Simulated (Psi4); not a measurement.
# PH (SMILES [PH]): UCC3/cc-pVTZ

What is the energy change on altering one bond length of PH at UCC3/cc-pVTZ? 

The calculation is run with Psi4 1.11.

2 further runs of the same task are left out: 1 that didn't finish, 1 set aside as unsound or not needed.

**Experimental background.**

The values here are for the free PH radical in the gas phase and its deuterated form PD, all taken from reference works. For the X ³Σ⁻ ground state, an equilibrium P–H bond length of 1.422 Å is tabulated [2]. Rotational analysis of the emission bands of ³¹P²H gives r₀ = 1.429 Å in the same state and 1.461 Å in the excited A ³Π state [3], so the bond lengthens by 0.032 Å on excitation. The r₀ values are effective lengths for the lowest vibrational level and include zero-point motion, which makes them longer than the equilibrium length by roughly 0.01 Å.

The rotational constants B₀, from the electronic emission spectrum, are 8.412 cm⁻¹ (X ³Σ⁻) and 8.025 cm⁻¹ (A ³Π) for ³¹P¹H, and 4.363 and 4.175 cm⁻¹ for the same two states of ³¹P²H [3]. Deuteration nearly halves B₀ because it almost doubles the reduced mass, while the drop from X to A in both isotopologues reflects the longer bond of the excited state. These constants also refer to the lowest vibrational level, and so lie slightly below the equilibrium constants.

The harmonic frequency ωₑ of the ground state is tabulated as 2380 cm⁻¹ [2], but this is an old value, and later measurements give about 2365 cm⁻¹. The electron affinity of the neutral radical is 1.03 eV [1].

Sources

[1] a printed reference work, on molecular dipole moments, polarizabilities and electron affinities
[2] a printed reference work, on ab initio calculations of small molecule properties
[3] a printed reference work, on spectroscopic constants of diatomic molecules

The runs below aren't set against these values.

### 1 The system as given

The species is PH (2 atoms), meant as a triplet with charge 0. As SMILES, `[PH]`. The shape is that of a PBE0-D4/def2-TZVP optimisation.

Bond lengths: P1–H2 1.428 Å.

### 2 The energy at UCC3/cc-pVTZ

hp.xyz

```xyz
2
HP
P      0.000000     0.000000    -0.014610
H      0.000000     0.000000     1.413680
```

hp.py

```python
import psi4

psi4.set_memory(1600000000)
psi4.set_num_threads(1)
psi4.core.set_output_file('output.dat', False)

with open('hp.xyz') as f:
    atoms = ''.join(f.readlines()[2:])
mol = psi4.geometry('0 3\n' + atoms + 'symmetry c1\nno_reorient\nno_com')

psi4.set_options({
    'basis': 'cc-pVTZ',
    'reference': 'uhf',
    'puream': True,
    'e_convergence': 1e-09,
    'd_convergence': 1e-08,
    'scf_type': 'pk',
    'num_frozen_docc': 5,
    'maxiter': 100,
})

energy_value, wavefunction = psi4.energy("cc3", return_wfn=True)
print(f'cc3 energy: {energy_value:.10f} Eh')
```

The run is started by

```
$ python hp.py
```

output.dat:

```text
[...]
  Running in c1 symmetry.
[...]
  Nuclear repulsion =    5.557455530774563
[...]
  Multiplicity = 3
[...]
  Nalpha       = 9
  Nbeta        = 7
[...]
    Number of basis functions: 48
[...]
   @UHF iter   1:  -341.28150241548542   -6.04467e-01   2.79802e-03 DIIS/ADIIS
[...]
   @UHF iter  12:  -341.29769969668649   -8.52651e-13   2.74177e-09 DIIS
[...]
   @S^2 Observed:                2.027044270E+00
[...]
    Orbital Energies [Eh]
    ---------------------
    Alpha Occupied:
       1A    -79.968888     2A     -7.511689     3A     -5.413249
       4A     -5.413249     5A     -5.397732     6A     -0.849433
       7A     -0.473900     8A     -0.385622     9A     -0.385622
    Alpha Virtual:
      10A      0.146420    11A      0.284453    12A      0.388140
      13A      0.388140    14A      0.398777    15A      0.398777
      16A      0.407175    17A      0.407175    18A      0.408042
      19A      0.527024    20A      0.742590    21A      0.997716
      22A      0.997716    23A      1.273911    24A      1.489400
      25A      1.489400    26A      1.493866    27A      1.493866
[...]
  @UHF Final Energy:  -341.29769969668649
   => Energetics <=
    Nuclear Repulsion Energy =              5.5574555307745630
    One-Electron Energy =                -483.1806016142038516
    Two-Electron Energy =                 136.3254463867427830
    Total Energy =                       -341.2976996966864931
  UHF NO Occupations:
  HONO-2 :    7  A 1.9871349
  HONO-1 :    8  A 1.0000000
[...]
 Multipole Moments:
 ------------------------------------------------------------------------------------
     Multipole            Electronic (a.u.)      Nuclear  (a.u.)        Total (a.u.)
 ------------------------------------------------------------------------------------
 L = 1.  Multiply by 2.5417464519 to convert [e a0] to [Debye]
 Dipole X            :         -0.0000000            0.0000000           -0.0000000
 Dipole Y            :          0.0000000            0.0000000            0.0000000
 Dipole Z            :         -2.0462254            2.2573345            0.2111092
 Magnitude           :                                                    0.2111092
[...]
      * MP2 total energy                      = -341.403982126172480
[...]
```

The script printed:

```text
cc3 energy: -341.4324878642 Eh
```

It took 14 s on 1 thread of Intel Xeon Platinum 8488C (Sapphire Rapids), shared host; peak memory 0.39 GiB.

### 3 The distorted shape

hp.py

```python
import psi4

psi4.set_memory(1600000000)
psi4.set_num_threads(1)
psi4.set_output_file('output.dat', False)

m = psi4.geometry("""
0 3
P
H 1 1.6425
units angstrom
symmetry c1
no_reorient
no_com
""")

psi4.set_options({
    'reference': 'uhf',
    'puream': True,
    'e_convergence': 1e-09,
    'd_convergence': 1e-08,
    'scf_type': 'pk',
    'num_frozen_docc': 5,
    'maxiter': 100,
})

energy_value, wavefunction = psi4.energy("cc3/cc-pVTZ", molecule=m, return_wfn=True)
print('E =', round(energy_value, 9))
```

The run is started by

```
$ python hp.py
```

output.dat:

```text
[...]
  Running in c1 symmetry.
[...]
  Nuclear repulsion =    4.832668590593607
[...]
  Multiplicity = 3
[...]
  Nalpha       = 9
  Nbeta        = 7
[...]
    Number of basis functions: 48
[...]
   @UHF iter   1:  -341.26589903515406   -6.75603e-01   2.73233e-03 ADIIS/DIIS
[...]
   @UHF iter  13:  -341.28266215858315   -6.82121e-13   2.78869e-09 DIIS
[...]
   @S^2 Observed:                2.026556671E+00
[...]
    Orbital Energies [Eh]
    ---------------------
    Alpha Occupied:
       1A    -79.986348     2A     -7.525605     3A     -5.427040
       4A     -5.427040     5A     -5.411617     6A     -0.829773
       7A     -0.447461     8A     -0.389310     9A     -0.389310
    Alpha Virtual:
      10A      0.111729    11A      0.305429    12A      0.386104
      13A      0.386104    14A      0.396364    15A      0.396364
      16A      0.400197    17A      0.404917    18A      0.404917
      19A      0.506210    20A      0.685466    21A      0.945564
      22A      0.945564    23A      1.256169    24A      1.484172
      25A      1.484172    26A      1.493883    27A      1.493883
[...]
  @UHF Final Energy:  -341.28266215858315
   => Energetics <=
    Nuclear Repulsion Energy =              4.8326685905936069
    One-Electron Energy =                -481.6455087037331850
    Two-Electron Energy =                 135.5301779545564216
    Total Energy =                       -341.2826621585832072
  UHF NO Occupations:
  HONO-2 :    7  A 1.9886154
  HONO-1 :    8  A 1.0000000
[...]
 Multipole Moments:
 ------------------------------------------------------------------------------------
     Multipole            Electronic (a.u.)      Nuclear  (a.u.)        Total (a.u.)
 ------------------------------------------------------------------------------------
 L = 1.  Multiply by 2.5417464519 to convert [e a0] to [Debye]
 Dipole X            :         -0.0000000            0.0000000           -0.0000000
 Dipole Y            :         -0.0000000            0.0000000           -0.0000000
 Dipole Z            :         -1.4674445            1.5388931            0.0714486
 Magnitude           :                                                    0.0714486
[...]
      * MP2 total energy                      = -341.390356533799206
[...]
```

The script printed:

```text
E = -341.42062124
```

Wall time 15 s (1 thread of Intel Xeon Platinum 8488C (Sapphire Rapids), shared host); peak memory 0.39 GiB.

### 4 Summary of results

At UCC3/cc-pVTZ, 5 core orbitals frozen:

```
                                                                   quantity          value
                             first shape: ground-state or mean-field energy  -341.43249 Eh
    first shape: HOMO energy (Hartree–Fock orbitals) (highest over α and β)      -10.49 eV
     first shape: LUMO energy (Hartree–Fock orbitals) (lowest over α and β)        1.33 eV
                   first shape: correlation energy (5 core orbitals frozen)     -134.8 mEh
                             first shape: ⟨S²⟩ of the reference determinant          2.027
                                                 first shape: T1 diagnostic          0.025
                         distorted shape: ground-state or mean-field energy  -341.42062 Eh
distorted shape: HOMO energy (Hartree–Fock orbitals) (highest over α and β)      -10.59 eV
 distorted shape: LUMO energy (Hartree–Fock orbitals) (lowest over α and β)        1.27 eV
               distorted shape: correlation energy (5 core orbitals frozen)     -138.0 mEh
                         distorted shape: ⟨S²⟩ of the reference determinant          2.027
                                             distorted shape: T1 diagnostic          0.026
          energy change with the P1–H2 bond stretched from 1.428 to 1.643 Å       0.323 eV
```

**Reading.** With the P1–H2 bond stretched from 1.428 to 1.643 Å the energy rises by 0.32 eV (31.2 kJ/mol). The first shape isn't relaxed at this level, so the change isn't measured from a minimum.
